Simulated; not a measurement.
**CdS (F-43m): relaxations under a series of pressures from a Python script**

How does CdS (F-43m) give way under pressure? Wanted for CdS (F-43m): relaxations under a series of pressures.

Program: the Python package of the program. Level of theory: DFT PBE, plane waves, PAW. These are calculated values, not measurements.

### Step 1. The structure

It takes space group F-43m (No. 216, cubic). Conventional cell: a = 5.833 Å, b = 5.833 Å, c = 5.833 Å, α = 90.00°, β = 90.00°, γ = 90.00°. Cd (site symmetry -43m) has 4 S at 2.53 Å as nearest neighbours. S (site symmetry -43m) is surrounded by 4 Cd at 2.53 Å.

The script holds or builds the structure itself.

### Step 2. Script

Contents of run_compress.py:

```python
'''Volume and enthalpy of CdS against pressure.'''

import warnings

import dft as az
import numpy as np
import pandas as pd
from pymatgen.core import Lattice, Structure
from pymatgen.io.ase import AseAtomsAdaptor

def edges_and_angles(cell):
    cell = np.asarray(cell)
    a, b, c = np.linalg.norm(cell, axis=1)
    cosines = cell[1] @ cell[2] / (b * c), cell[0] @ cell[2] / (a * c), cell[0] @ cell[1] / (a * b)
    return (a, b, c, *np.degrees(np.arccos(cosines)))

warnings.simplefilter('ignore', az.DeckWarning)

pmg_structure = Structure(
    Lattice([(0.0, 2.9165, 2.9165), (2.9165, 0.0, 2.9165), (2.9165, 2.9165, 0.0)]),
    ['Cd', 'S'],
    [
        (0.0, 0.0, 0.0),
        (0.25, 0.25, 0.25),
    ],
)
crystal = az.Crystal.from_ase(AseAtomsAdaptor.get_atoms(pmg_structure))

setup = (
    crystal.calculation()
    .functional('pbe')
    .basis(420)  # a bare number is in eV
    .kpoints(6)  # the mesh must be finer for metals
    .occupations('fixed')
)

# H = F + PV, with 1 GPa A^3 = 1/160.21766 eV
rows = []
for pressure in [0, 5, 10, 20]:
    outcome = setup.relax(cell=True, pressure=pressure).run(threads=1, backend='cpu')
    cell = outcome.lattice.cell_ang
    n_atoms = len(outcome.lattice.sites)
    volume = abs(np.linalg.det(cell)) / n_atoms
    enthalpy = outcome.report['free_energy_ev'] / n_atoms + pressure * volume / 160.21766
    rows.append((pressure, volume, enthalpy, *edges_and_angles(cell)))
    print(f'{pressure} GPa done: {volume:.4f} A^3/atom')

table = pd.DataFrame(rows, columns=['P_GPa', 'V_A3_atom', 'H_eV_atom', 'a', 'b', 'c', 'alpha', 'beta', 'gamma'])
print(table.round(4).to_string(index=False))
p, v = np.array([row[0] for row in rows], float), np.array([row[1] for row in rows])
print('mean bulk modulus between rows (GPa):', np.round(-np.diff(p) / np.diff(np.log(v)), 1))
```

### Step 3. What the engine is handed

The engine receives this input (first run):

```yaml
crystal:
  lattice:
    - [0.0, 2.9165, 2.9165]
    - [2.9165, 0.0, 2.9165]
    - [2.9165, 2.9165, 0.0]
  atoms:
    - { symbol: Cd, position: [0.0, 0.0, 0.0] }
    - { symbol: S, position: [0.25, 0.25, 0.25] }
basis:
  ecutwfc: 420.0
kpoints:
  mp_grid:
    grid: [6, 6, 6]
hamiltonian:
  xc: pbe
scf:
  occupations:
    method: fixed
relax:
  cell:
    p_target: 0.0
```

### Step 4. Running it

Started as:

```bash
$ python run_compress.py
```

**Question.** How far does the cell shrink over this series of pressures, and what bulk modulus does the first step imply?

As calculated:

| quantity | value |
| --- | --- |
| bulk modulus between neighbouring pressures | 64.2 to 114.3 GPa |
| runs compared | 4 |
| range of energy | 265.01 meV/atom |

What this shows: The crystal stiffens as it is compressed. The volume falls from 26.02 Å³ an atom at 0 GPa to 20.80 at 20 GPa, by 20.1 %. Between 0 and 5 GPa, -V dP/dV is about 64 GPa, a mean over that step. A measured lattice constant a of CdS is 5.825 Å (300 K; a printed reference work, monograph); the calculated 5.927 Å misses it by +1.7 %. That is the cell relaxed with PBE, without thermal expansion or zero-point motion. In run 1, the volume grew by 4.9 % over 2 moves, and the space group stayed F-43m. In run 4, the volume shrank by 16.2 % over 4 moves under the 20 GPa asked, and the space group stayed F-43m. What to keep in mind:
- At a fixed pressure a relaxation lowers the enthalpy F + PV, while F alone can rise.
- Edges and angles that the script prints are those of the cell as typed, here a primitive one.
- Symmetry holds the cell in this phase, so another phase that may be stable under pressure is not reached.

**Sources of the measured values.**

From a printed reference work, monograph, for a bulk crystal of CdS at 300 K: lattice constant a 5.825 Å.

Run times: 5 timed runs behind this (inputs of 2 atoms) needed 4.4 to 23 s of wall time each (median 5.6 s), on one thread of Arm Neoverse V1. The hosts were shared with other jobs. The program was a development build.
